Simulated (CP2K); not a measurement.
# SVWN5/cc-pVTZ run of F2 (SMILES FF)

Aim: the vertical singlet–triplet gap of F2 at SVWN5/cc-pVTZ, from 2 runs. 

The results are computed with CP2K 2026.2.

**Experimental background.**

The values below, for gaseous F₂ in its electronic ground state, are compiled in reference works and serve as a guide rather than as fine tests. The bond dissociation energy is given as 37.8 kcal/mol at 298 K [1], 156 kJ/mol [3] and 1.66 eV [2]. The last exceeds the usual zero-kelvin value of 1.60 eV by about the zero-point energy. A static calculation without spin–orbit coupling gives a well deeper than the zero-kelvin dissociation energy by about 0.09 eV: some 0.06 eV is zero-point energy, and 0.03 eV comes from the spin–orbit lowering of the two separated atoms. The dissociation enthalpy at 298 K lies about 0.04 eV above the zero-kelvin value.

The equilibrium bond length is 1.4119 Å from Raman spectroscopy [4], also listed as 1.41 Å [2]. An old value of 1.435 Å [5] is too long. The rotational constant, 0.89 cm⁻¹ [9], agrees with the shorter distance; the longer one would give about 0.86 cm⁻¹.

For the stretching vibration, the harmonic constant is 916.6 cm⁻¹ [2], and this is the number to set beside a harmonic calculation. An older value of 892 cm⁻¹ [8] lies near the observed fundamental, which anharmonicity places some 20 cm⁻¹ below the harmonic constant.

The first ionisation energy is 15.686 eV [2] or, rounded, 15.7 eV [6]; an old value of 15.83 eV [7] is high against the usual 15.7 eV. The electron affinity is 2.96 eV [10], an older value slightly below the usual 3.0–3.1 eV. It is to be compared with a calculation in which the anion is relaxed to its own, much longer bond length. The polarizability volume is 1.3 Å³ [11], a rounded older value.

Sources

[1] a printed reference work, on bond dissociation energies of gaseous molecules
[2] a printed reference work, on atomic polarizabilities and spectroscopic constants of diatomic molecules
[3] a printed reference work, on preparation and properties of halogen fluorides
[4] a printed reference work, on bond lengths and angles of gas-phase inorganic molecules
[5] a printed reference work, on semiempirical orbital calculations compared with observed diatomic molecules
[6] a printed reference work, on Hartree-Fock wave functions of diatomic molecules
[7] a printed reference work, on ionisation energies of atoms and small molecules
[8] a printed reference work, on real-space finite-difference calculations of diatomic molecules
[9] a printed reference work, on rotational energy levels and spectroscopy of linear molecules
[10] a printed reference work, on molecular dipole moments, polarizabilities and electron affinities
[11] a printed reference work, on intermolecular forces, dipole moments and molecular polarizabilities

This is context; the session makes no direct comparison.

## 1. Starting point

F2: 2 atoms, total charge 0, spin state singlet. As SMILES, `FF`. Geometry: relaxed at PBE0-D4/def2-TZVP.

Bond lengths: F1–F2 1.376 Å.

## 2. A single-point energy at SVWN5/cc-pVTZ

gas.inp

```
&GLOBAL
 PROJECT_NAME gas
 RUN_TYPE ENERGY
 PRINT_LEVEL MEDIUM
&END GLOBAL

&FORCE_EVAL
 METHOD Quickstep
 &DFT
  BASIS_SET_FILE_NAME ./cc_pvtz.basis
  POTENTIAL_FILE_NAME POTENTIAL
  # Quickstep
  &QS
   METHOD GAPW
   EPS_DEFAULT 1.0E-10
  &END QS
  # real-space grids
  &MGRID
   CUTOFF 280
   REL_CUTOFF 50
   NGRIDS 4
  &END MGRID
  &POISSON
   PERIODIC NONE
   POISSON_SOLVER MULTIPOLE
  &END POISSON
  &SCF
   SCF_GUESS ATOMIC
   EPS_SCF 1.0E-06
   MAX_SCF 40
   &OT
    MINIMIZER CG
    PRECONDITIONER FULL_ALL
   &END OT
   &OUTER_SCF
    EPS_SCF 1.0E-06
    MAX_SCF 8
   &END OUTER_SCF
  &END SCF
  &XC
   &XC_FUNCTIONAL
    &LDA_X
    &END LDA_X
    &LDA_C_VWN
    &END LDA_C_VWN
   &END XC_FUNCTIONAL
  &END XC
  &PRINT
   &MOMENTS
    PERIODIC F
    REFERENCE COM
    MAX_MOMENT 1
   &END MOMENTS
   &MO_CUBES
    NLUMO 5
    NHOMO -1
    WRITE_CUBE F
   &END MO_CUBES
   &LOWDIN ON
   &END LOWDIN
   &HIRSHFELD OFF
   &END HIRSHFELD
  &END PRINT
 &END DFT
 &SUBSYS
  # box in angstrom
  &CELL
   ABC 8.2 7.4 7.6
   PERIODIC NONE
  &END CELL
  &COORD
   F     -0.583900     0.212400    -0.295000
   F      0.583900    -0.212400     0.295000
  &END COORD
  &TOPOLOGY
   &CENTER_COORDINATES
   &END CENTER_COORDINATES
  &END TOPOLOGY
  &KIND F
   BASIS_SET cc-pVTZ
   POTENTIAL ALL
   LEBEDEV_GRID 194
   RADIAL_GRID 100
  &END KIND
 &END SUBSYS
&END FORCE_EVAL
```

Command:

```sh
OMP_NUM_THREADS=1 cp2k.psmp -i gas.inp -o gas.out
```

What it wrote:

```text
CP2K| version string:                                       CP2K version 2026.2
[...]
 GLOBAL| Method name                                                        CP2K
[...]
 GLOBAL| Run type                                                         ENERGY
[...]
 DFT| Spin restricted Kohn-Sham (RKS) calculation                            RKS
 DFT| Multiplicity                                                             1
[...]
 DFT| Charge                                                                   0
[...]
 FUNCTIONAL| LDA_X:
[...]
 FUNCTIONAL| LDA_C_VWN:
[...]
 QS| Method:                                                                GAPW
[...]
 QS| Density cutoff [a.u.]:                                                140.0
[...]
 QS| Relative density cutoff [a.u.]:                                        25.0
[...]
                             - Atoms:                                          2
[...]
                             - Spherical basis functions:                     60
[...]
 Number of electrons:                                                         18
[...]
     1 OT CG       0.15E+00    0.2     0.14794151      -196.8441599128 -1.97E+02
[...]
    18 OT CG       0.28E+00    0.2     0.00000029      -198.3275996642 -9.36E-11
  *** SCF run converged in    18 steps ***
[...]
  Overlap energy of the core charge distribution:               0.00000000000000
  Self energy of the core charge distribution:               -209.12677936959636
  Core Hamiltonian energy:                                     -9.70522201040334
  Hartree energy:                                              28.55511469113283
  Exchange-correlation energy:                                 -8.53245884392244
[...]
                     Mulliken Population Analysis
 #  Atom  Element  Kind  Atomic population                           Net charge
       1     F        1          8.999999                              0.000001
       2     F        1          9.000001                             -0.000001
 # Total charge                             18.000000                  0.000000
[...]
  Dipole moment [Debye]
    X= -0.1573377E-05 Y=  0.9450536E-06 Z= -0.1174644E-05  Total=      0.0000022
[...]
 HOMO - LUMO gap [eV] :    3.956547
 ENERGY| Total FORCE_EVAL ( QS ) energy [hartree]           -198.327599664163586
[...]
```

It took 8.4 s on 1 thread of Arm Neoverse V1, shared host; peak memory 0.32 GiB.

## 3. The triplet at the same level

job.inp

```
&GLOBAL
   PROJECT job
   RUN_TYPE ENERGY
   PRINT_LEVEL MEDIUM
&END GLOBAL
&FORCE_EVAL
   METHOD Quickstep
   &DFT
      BASIS_SET_FILE_NAME ./cc_pvtz.basis
      POTENTIAL_FILE_NAME POTENTIAL
      CHARGE 0
      MULTIPLICITY 3
      UKS T
      &QS
         METHOD GAPW
         EPS_DEFAULT 1.0E-10
      &END QS
      &MGRID
         CUTOFF 280
         REL_CUTOFF 50
         NGRIDS 4
      &END MGRID
      &POISSON
         PERIODIC NONE
         POISSON_SOLVER MULTIPOLE
      &END POISSON
      &SCF
         SCF_GUESS ATOMIC
         EPS_SCF 1.0E-06
         MAX_SCF 50
         &OT ON
            MINIMIZER DIIS
            PRECONDITIONER FULL_ALL
         &END OT
         &OUTER_SCF
            EPS_SCF 1.0E-06
            MAX_SCF 8
         &END OUTER_SCF
      &END SCF
      &XC
         &XC_FUNCTIONAL
            &LDA_X
            &END LDA_X
            &LDA_C_VWN
            &END LDA_C_VWN
         &END XC_FUNCTIONAL
      &END XC
      &PRINT
         &MOMENTS
            PERIODIC F
            REFERENCE COM
            MAX_MOMENT 1
         &END MOMENTS
         &MO_CUBES
            NLUMO 1
            NHOMO -1
            WRITE_CUBE F
         &END MO_CUBES
         &LOWDIN ON
         &END LOWDIN
         &HIRSHFELD OFF
         &END HIRSHFELD
      &END PRINT
   &END DFT
   &SUBSYS
      &CELL
         ABC [angstrom] 8.2 7.4 7.6
         PERIODIC NONE
      &END CELL
      &COORD
         F     -0.583900     0.212400    -0.295000
         F      0.583900    -0.212400     0.295000
      &END COORD
      &TOPOLOGY
         &CENTER_COORDINATES
         &END CENTER_COORDINATES
      &END TOPOLOGY
      &KIND F
         BASIS_SET cc-pVTZ
         POTENTIAL ALL
         LEBEDEV_GRID 194
         RADIAL_GRID 100
      &END KIND
   &END SUBSYS
&END FORCE_EVAL
```

Command:

```sh
OMP_NUM_THREADS=1 cp2k.psmp job.inp > job.out
```

What it wrote:

```text
CP2K| version string:                                       CP2K version 2026.2
[...]
 GLOBAL| Method name                                                        CP2K
[...]
 GLOBAL| Run type                                                         ENERGY
[...]
 DFT| Spin unrestricted (spin-polarized) Kohn-Sham calculation               UKS
 DFT| Multiplicity                                                             3
[...]
 DFT| Charge                                                                   0
[...]
 FUNCTIONAL| LDA_X:
[...]
 FUNCTIONAL| LDA_C_VWN:
[...]
 QS| Method:                                                                GAPW
[...]
 QS| Density cutoff [a.u.]:                                                140.0
[...]
 QS| Relative density cutoff [a.u.]:                                        25.0
[...]
                             - Atoms:                                          2
[...]
                             - Spherical basis functions:                     60
[...]
 Number of electrons:                                                         10
[...]
     1 OT DIIS     0.15E+00    0.4     0.15307022      -193.0674609919 -1.93E+02
[...]
     3 OT DIIS     0.15E+00    0.4     0.00000088      -198.1992642658 -2.18E-09
  *** SCF run converged in     3 steps ***
[...]
  Overlap energy of the core charge distribution:               0.00000000000000
  Self energy of the core charge distribution:               -209.12677936959636
  Core Hamiltonian energy:                                     -9.25485101647056
  Hartree energy:                                              28.32201822228060
  Exchange-correlation energy:                                 -8.57704355319181
[...]
                     Mulliken Population Analysis
 #  Atom  Element  Kind  Atomic population (alpha,beta) Net charge  Spin moment
       1     F        1         5.000000     4.000000    -0.000000     1.000000
       2     F        1         5.000000     4.000000     0.000000     1.000000
 # Total charge and spin       10.000000     8.000000    -0.000000     2.000000
[...]
  Dipole moment [Debye]
    X=  0.1653655E-05 Y= -0.1414329E-06 Z=  0.1516052E-05  Total=      0.0000022
[...]
 WARNING : did not converge in ot_eigensolver
 number of iterations          299  exceeded maximum
 current gradient / target gradient   2.9067637753197651E-004  /    1.0000000000000001E-005
[...]
 HOMO - LUMO gap [eV] :   -0.056922
 ENERGY| Total FORCE_EVAL ( QS ) energy [hartree]           -198.199264265753555
[...]
```

It took 24 s on 1 thread of Arm Neoverse V1, shared host; peak memory 0.35 GiB.

## 4. What came out

At SVWN5/cc-pVTZ:

| quantity | value |
| --- | --- |
| singlet: total energy | -198.32760 Eh |
| singlet: dipole moment | 0.00 D |
| singlet: HOMO energy | -9.24 eV |
| singlet: LUMO energy | -5.28 eV |
| singlet: HOMO–LUMO gap | 3.96 eV |
| triplet: total energy | -198.19926 Eh |
| triplet: dipole moment | 0.00 D |
| triplet: HOMO energy (highest over α and β) | -5.33 eV |
| triplet: ⟨S²⟩ | 2.003 |
| vertical energy of the triplet above the singlet | 3.492 eV |

In words: At this shape the triplet lies 3.49 eV (81 kcal/mol) above the singlet.
